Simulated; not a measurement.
# GaCl3 (gallium trichloride (monomer)): BLYP/aug-cc-pVDZ

What is the vertical electron affinity of GaCl3 (gallium trichloride (monomer)) at BLYP/aug-cc-pVDZ? 

The calculation is run with an electronic-structure code.

23 further runs of the same task are left out: 1 that didn't finish, 22 set aside as unsound or not needed.

**Experimental background.**

**Q: Which species do the values describe?**
A: They describe the GaCl$_3$ monomer in the gas, a planar molecule of $D_{3h}$ symmetry [2]. The vapour can also hold the chlorine-bridged dimer Ga$_2$Cl$_6$, whose bond lengths and frequencies are different and should not be compared with these.

**Q: How long is the Ga–Cl bond?**
A: Gas electron diffraction gives $2.110$ Å, a compiled value [2]. Vibrational averaging makes a diffraction distance of this kind slightly longer than the equilibrium bond length, and the more so in a hot vapour, so a calculated equilibrium length should come out somewhat shorter.

**Q: What are the vibrational frequencies?**
A: Compiled values for the gaseous monomer are $382\ \mathrm{cm^{-1}}$ for $\nu_1$ ($A_1'$), $145\ \mathrm{cm^{-1}}$ for $\nu_2$ ($A_2''$), $450\ \mathrm{cm^{-1}}$ for $\nu_3$ ($E'$) and $128\ \mathrm{cm^{-1}}$ for $\nu_4$ ($E'$) [3]. All four are old values, and that for $\nu_3$ appears to be rounded, so it is the loosest guide of the set. They are observed frequencies, not harmonic ones.

**Q: What does photoelectron spectroscopy show?**
A: Six bands are listed for the gas, with positions that are vertical ionisation energies. Four are assigned to chlorine $\pi$ orbitals, at $11.96$, $12.30$, $12.44$ and $13.20$ eV, and two to $\sigma$ bonding orbitals, at $13.96$ and $16.44$ eV [1]. The second and third bands lie only $0.14$ eV apart, so their order is a delicate matter for a calculation.

**Q: How closely should a calculation match these numbers?**
A: As compiled values, they suit a check of the general structure, the order of the modes and the pattern of ionisation energies, rather than a fine test of method.

Sources

[1] a printed reference work, on photoelectron spectra of gaseous metal halides and oxides
[2] a printed reference work, on gas-phase structures of small inorganic molecules
[3] a printed reference work, on vibrational frequencies of planar XY3 molecules and ions

This is context; the session makes no direct comparison.

### Step 1. The structure to begin with

GaCl3 has 4 atoms, charge 0, and is taken as a singlet. As SMILES, `[Cl][Ga]([Cl])[Cl]`. The coordinates come from a PBE0-D4/def2-TZVP relaxation.

Bond lengths: Cl1–Ga2 2.112 Å, Ga2–Cl3 2.112 Å, Ga2–Cl4 2.112 Å. Angles: Cl1–Ga2–Cl3 120.0°, Cl1–Ga2–Cl4 120.0°, Cl3–Ga2–Cl4 120.0°.

### Step 2. The energy at BLYP/aug-cc-pVDZ

Contents of run.yaml:

```yaml
crystal:
  periodic: [false, false, false]
  atoms:
    - symbol: Cl
      position_ang: [0.866700, 0.371400, 1.887500]
    - symbol: Ga
      position_ang: [0.013800, -0.015100, -0.005100]
    - symbol: Cl
      position_ang: [-0.090300, -1.995000, -0.731600]
    - symbol: Cl
      position_ang: [-0.734700, 1.578300, -1.171100]
basis:
  gaussian:
    orbitals: aug-cc-pVDZ
hamiltonian:
  xc: {name: BLYP}
accuracy: high
output: {orbitals: {seedname: orbitals}}
```

Launch:

```bash
$ dft run run.yaml --threads 1 --pin off --max-ram 3480MiB --events-out events.jsonl --progress --plain --runs-dir runs
```

The log of the run:

```text
Warning: RAYON_NUM_THREADS=1 ignored (pool sized by the plan → 1); use --threads N
Functional definition: BLYP
  name "BLYP"
  parameter beta = 0.0042
  parameter a = 0.04918
  parameter b = 0.132
  parameter c = 0.2533
  parameter d = 0.349
  exchange = b88_x(beta = beta)
  correlation = lyp_c(a = a, b = b, c = c, d = d)
2315 factors; integrals over basis functions are off by at most 3.7e-9 eV
mean field evaluation 1: about -89949.5419 eV, gradient 2.8e1 eV
mean field evaluation 2: about -89946.9829 eV, gradient 4.2e1 eV
mean field evaluation 4: about -89951.5508 eV, gradient 9.5e-1 eV
mean field evaluation 8: about -89951.5538 eV, gradient 2.8e-3 eV
mean field evaluation 16: about -89951.5538 eV, gradient 1.8e-7 eV
mean field -89951.55380300 eV, -3305.6586309073 hartree, gradient 4.0e-8 eV, S^2 0.000000; 0 other end points of the search recorded, 0 dependent functions left out
reference -89951.55385157 eV, -3305.6586326923 hartree; 41, 41 occupied and 76, 76 virtual orbitals, 2315 factors
Total energy: -89951.55385157 eV, -3305.6586326923 hartree
```

It took 31 s on 1 thread of Arm Neoverse N1, shared host; peak memory 0.35 GiB.

### Step 3. The doublet anion, same level

Contents of in.yaml:

```yaml
crystal:
  periodic: [false, false, false]
  atoms:
    - {symbol: Cl, position_ang: [0.866700, 0.371400, 1.887500]}
    - {symbol: Ga, position_ang: [0.013800, -0.015100, -0.005100]}
    - {symbol: Cl, position_ang: [-0.090300, -1.995000, -0.731600]}
    - {symbol: Cl, position_ang: [-0.734700, 1.578300, -1.171100]}
basis:
  gaussian: {orbitals: aug-cc-pVDZ}
hamiltonian: {xc: {name: BLYP}}
accuracy: high
magnetization: {spin_polarized: true, initial_magnetization: 1}
total_charge: -1
output: {orbitals: {seedname: orbitals}}
```

Launch:

```bash
$ dft run in.yaml --threads 1 --pin off --max-ram 3480MiB --events-out events.jsonl --progress --plain --runs-dir runs
```

The log of the run, shortened:

```text
Warning: RAYON_NUM_THREADS=1 ignored (pool sized by the plan → 1); use --threads N
[... 9 set-up lines as earlier in the session ...]
2315 factors; integrals over basis functions are off by at most 3.7e-9 eV
mean field evaluation 1: about -89951.5955 eV, gradient 1.1e1 eV
mean field evaluation 2: about -89950.9110 eV, gradient 1.5e1 eV
mean field evaluation 4: about -89952.1706 eV, gradient 3.1e-1 eV
mean field evaluation 8: about -89952.1729 eV, gradient 1.9e-2 eV
mean field evaluation 16: about -89952.1729 eV, gradient 3.5e-6 eV
mean field evaluation 32: about -89950.8647 eV, gradient 3.6e-1 eV
mean field -89952.17290941 eV, -3305.6813826480 hartree, gradient 2.3e-8 eV, S^2 0.750725; 6 other end points of the search recorded, 0 dependent functions left out
reference -89952.17294889 eV, -3305.6813840989 hartree; 42, 41 occupied and 75, 76 virtual orbitals, 2315 factors
Total energy: -89952.17294889 eV, -3305.6813840989 hartree
```

Run time: 77 s. Hardware: 1 thread of Arm Neoverse N1, shared host; peak memory 0.49 GiB.

### Step 4. Results

At BLYP/aug-cc-pVDZ:

| quantity | value |
| --- | --- |
| singlet GaCl3: total energy | -3305.65863 Eh |
| singlet GaCl3: HOMO energy | -7.90 eV |
| singlet GaCl3: LUMO energy | -3.03 eV |
| singlet GaCl3: HOMO–LUMO gap | 4.86 eV |
| doublet anion: total energy | -3305.68138 Eh |
| doublet anion: HOMO energy (highest over α and β) | 1.52 eV |
| doublet anion: LUMO energy (lowest over α and β) | 1.81 eV |
| doublet anion: ⟨S²⟩ | 0.751 |
| vertical electron affinity (to the doublet anion) | 0.619 eV |

**Reading.** At fixed nuclei the extra electron is bound by 0.62 eV (14.3 kcal/mol). The HOMO (doublet anion) lies at positive energy, 1.52 eV, as semi-local functionals often give for anions; only total energies tell whether the electron is bound.
